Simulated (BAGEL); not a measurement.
**CF2 (SMILES F[C]F): HF/3-21G (density fitting with cc-pvqz-jkfit)**

What is the energy change on altering one bond length of CF2 at HF/3-21G (density fitting with cc-pvqz-jkfit)? 

The results are computed with BAGEL 1.2.2.

1 further run of the same task is left out (set aside as unsound or not needed).

**What is known from experiment.**

Difluorocarbene is a bent triatomic molecule with a singlet ground state, X ¹A₁. The values below are for the gas and come from reference works.

The rotational constants of the ground vibrational level are A₀ = 2.947 cm⁻¹, B₀ = 0.417 cm⁻¹ and C₀ = 0.365 cm⁻¹ [6], which make the molecule a nearly prolate asymmetric top. The F–C–F angle is 104.9° in the r₀ structure [6], an effective geometry that includes zero-point motion. The electric dipole moment is given as 0.47 D [4] and 0.46 D [5].

The enthalpy of formation from the elements, derived from a photoionization onset, is −199.7 ± 5.6 kJ/mol at 0 K and −199.2 ± 5.6 kJ/mol at 298 K [1]. Another compiled value at 298 K is −194.1 ± 9.2 kJ/mol [3], which agrees within the uncertainties. An old value for 0 K, −43.6 ± 1.5 kcal/mol [2], or about −180 kJ/mol, is less negative than later work indicates, and its stated uncertainty should not be relied on. In a comparison made through atomization energies, the zero-point energy of CF₂, roughly 18 kJ/mol, has to be subtracted from the static binding energy; it is larger than any of these uncertainties.

The electron affinity is listed as 0.165 ± 0.01 eV [8]. This is an older value, and later work gives about 0.18 eV.

In fluorocarbon plasmas, CF₂ has been detected by laser-induced fluorescence with excitation at 226 nm in the A ¹B₁ ← X ¹A₁ system [7]. That wavelength pumps a high vibronic band. It is neither the absorption maximum nor the band origin, which lies near 270 nm, and so is not a vertical or adiabatic excitation energy.

Sources

[1] a printed reference work, on dissociative photoionization thermochemistry of fluorinated ethenes
[2] a printed reference work, on enthalpies of formation of small gas molecules
[3] a printed reference work, on heats of formation of free radicals
[4] a printed reference work, on electric dipole moments of small molecules
[5] a printed reference work, on gas-phase electric dipole moments of small molecules
[6] a printed reference work, on rotational constants and geometry of small molecules
[7] a printed reference work, on laser-induced fluorescence detection of plasma species
[8] a printed reference work, on electron affinities of molecules and radicals

The runs below aren't set against these values.

**1. The system as given**

The species is CF2 (3 atoms), meant as a singlet with charge 0. As SMILES, `F[C]F`. The shape is that of a PBE0-D4/def2-TZVP optimisation.

Bond lengths: F1–C2 1.296 Å, C2–F3 1.296 Å. Angles: F1–C2–F3 104.7°.

**2. The energy at HF/3-21G (density fitting with cc-pvqz-jkfit)**

job.json reads:

```json
{ "bagel": [

{
  "title": "molecule",
  "basis": "3-21g",
  "df_basis": "cc-pvqz-jkfit",
  "angstrom": true,
  "geometry": [
    { "atom": "F", "xyz": [    0.316310,    0.971410,    0.281600 ] },
    { "atom": "C", "xyz": [    0.382340,   -0.318520,    0.175150 ] },
    { "atom": "F", "xyz": [   -0.698640,   -0.652890,   -0.456750 ] }
  ]
},
{
  "title": "hf"
},
{
  "title": "print",
  "file": "orbitals.molden",
  "orbitals": true
}

]}
```

The run is started by

```sh
BAGEL_NUM_THREADS=1 BAGEL job.json > job.out
```

What it wrote:

```text
* using 1 threads per process

  ===============================================================
  ===============================================================

  *** Geometry ***

  { "atom" : "F", "xyz" : [      0.597739,      1.835699,      0.532147 ] },
  { "atom" : "C", "xyz" : [      0.722518,     -0.601916,      0.330986 ] },
  { "atom" : "F", "xyz" : [     -1.320238,     -1.233783,     -0.863132 ] },

  Number of auxiliary basis functions:      318

  Since a DF basis is specified, we compute 2- and 3-index integrals:
    o Being stored without compression. Storage requirement is 0.002 GB

  Number of basis functions:       27
  Number of electrons      :       24

    * METHOD: MOLECULE                             0.08

  *** RHF ***

  === Nuclear Repulsion ===
    64.9794249214

      * DIIS with orbital gradients will be used.

  === RHF iteration (3-21g) ===
      0       -235.26926529          0.04313671           0.01
      1       -235.33942885          0.02772579           0.01
      2       -235.37261194          0.00200504           0.01
      3       -235.37347570          0.00049648           0.01
      4       -235.37352847          0.00011509           0.01
      5       -235.37353042          0.00002043           0.01
      6       -235.37353048          0.00000336           0.01
      7       -235.37353048          0.00000061           0.01
      8       -235.37353048          0.00000016           0.01
      9       -235.37353048          0.00000004           0.01
     10       -235.37353048          0.00000001           0.01
     11       -235.37353048          0.00000000           0.01
    * SCF iteration converged.

    * Permanent dipole moment:
           (    0.046532,    -0.038772,     0.021316) a.u.

    * METHOD: HF                                   0.12

    * METHOD: PRINT                                0.00

  ===============================================================
```

It took 2.4 s on 1 thread of Intel Xeon 6975P-C (Granite Rapids), shared host; peak memory 0.14 GiB.

**3. The distorted shape**

input.json reads:

```json
{ "bagel" : [

{
  "title" : "molecule",
  "basis" : "3-21g",
  "df_basis" : "cc-pvqz-jkfit",
  "angstrom" : true,
  "geometry" : [
    { "atom" : "F", "xyz" : [    0.856799,    1.138595,    0.597549 ] },
    { "atom" : "C", "xyz" : [    0.922829,   -0.151335,    0.491099 ] },
    { "atom" : "F", "xyz" : [   -0.698640,   -0.652890,   -0.456750 ] }
  ]
},
{ "title" : "hf" },
{ "title" : "print", "file" : "orbitals.molden", "orbitals" : true }

]}
```

The run is started by

```sh
BAGEL_NUM_THREADS=1 BAGEL input.json > input.out
```

What it wrote:

```text
* using 1 threads per process

  ===============================================================
  ===============================================================

  *** Geometry ***

  { "atom" : "F", "xyz" : [      1.619115,      2.151633,      1.129204 ] },
  { "atom" : "C", "xyz" : [      1.743894,     -0.285982,      0.928043 ] },
  { "atom" : "F", "xyz" : [     -1.320238,     -1.233783,     -0.863132 ] },

  Number of auxiliary basis functions:      318

  Since a DF basis is specified, we compute 2- and 3-index integrals:
    o Being stored without compression. Storage requirement is 0.002 GB

  Number of basis functions:       27
  Number of electrons      :       24

    * METHOD: MOLECULE                             0.08

  *** RHF ***

  === Nuclear Repulsion ===
    53.2583606074

      * DIIS with orbital gradients will be used.

  === RHF iteration (3-21g) ===
      0       -235.01934733          0.05592906           0.01
      1       -234.91295802          0.08175705           0.01
      2       -235.25225904          0.00834023           0.01
      3       -235.25856952          0.00441280           0.01
      4       -235.26113690          0.00195307           0.01
      5       -235.26250722          0.00056537           0.01
      6       -235.26260424          0.00014870           0.01
      7       -235.26260984          0.00004891           0.01
      8       -235.26261011          0.00002849           0.01
      9       -235.26261021          0.00000725           0.01
     10       -235.26261021          0.00000196           0.01
     11       -235.26261022          0.00000093           0.01
     12       -235.26261022          0.00000052           0.01
     13       -235.26261022          0.00000023           0.01
     14       -235.26261022          0.00000009           0.01
     15       -235.26261022          0.00000004           0.01
     16       -235.26261022          0.00000002           0.01
     17       -235.26261022          0.00000001           0.01
    * SCF iteration converged.

    * Permanent dipole moment:
           (   -0.970436,    -0.494949,    -0.588840) a.u.

    * METHOD: HF                                   0.19

    * METHOD: PRINT                                0.00

  ===============================================================
```

Run time: 2.8 s. Hardware: 1 thread of Intel Xeon 6975P-C (Granite Rapids), shared host; peak memory 0.14 GiB.

**4. Summary of results**

Level: HF/3-21G (density fitting with cc-pvqz-jkfit).

```
                                                         quantity          value
                                        first shape: total energy  -235.37353 Eh
                                       first shape: dipole moment         0.16 D
                                         first shape: HOMO energy      -12.70 eV
                                         first shape: LUMO energy        2.68 eV
                                       first shape: HOMO–LUMO gap       15.38 eV
                                    distorted shape: total energy  -235.26261 Eh
                                   distorted shape: dipole moment         3.15 D
                                     distorted shape: HOMO energy      -12.40 eV
                                     distorted shape: LUMO energy        0.25 eV
                                   distorted shape: HOMO–LUMO gap       12.65 eV
energy change with the C2–F3 bond stretched from 1.296 to 1.944 Å       3.018 eV
```

In words: With the C2–F3 bond stretched from 1.296 to 1.944 Å the energy rises by 3.02 eV (70 kcal/mol). The first shape isn't relaxed at this level, so the change isn't measured from a minimum.
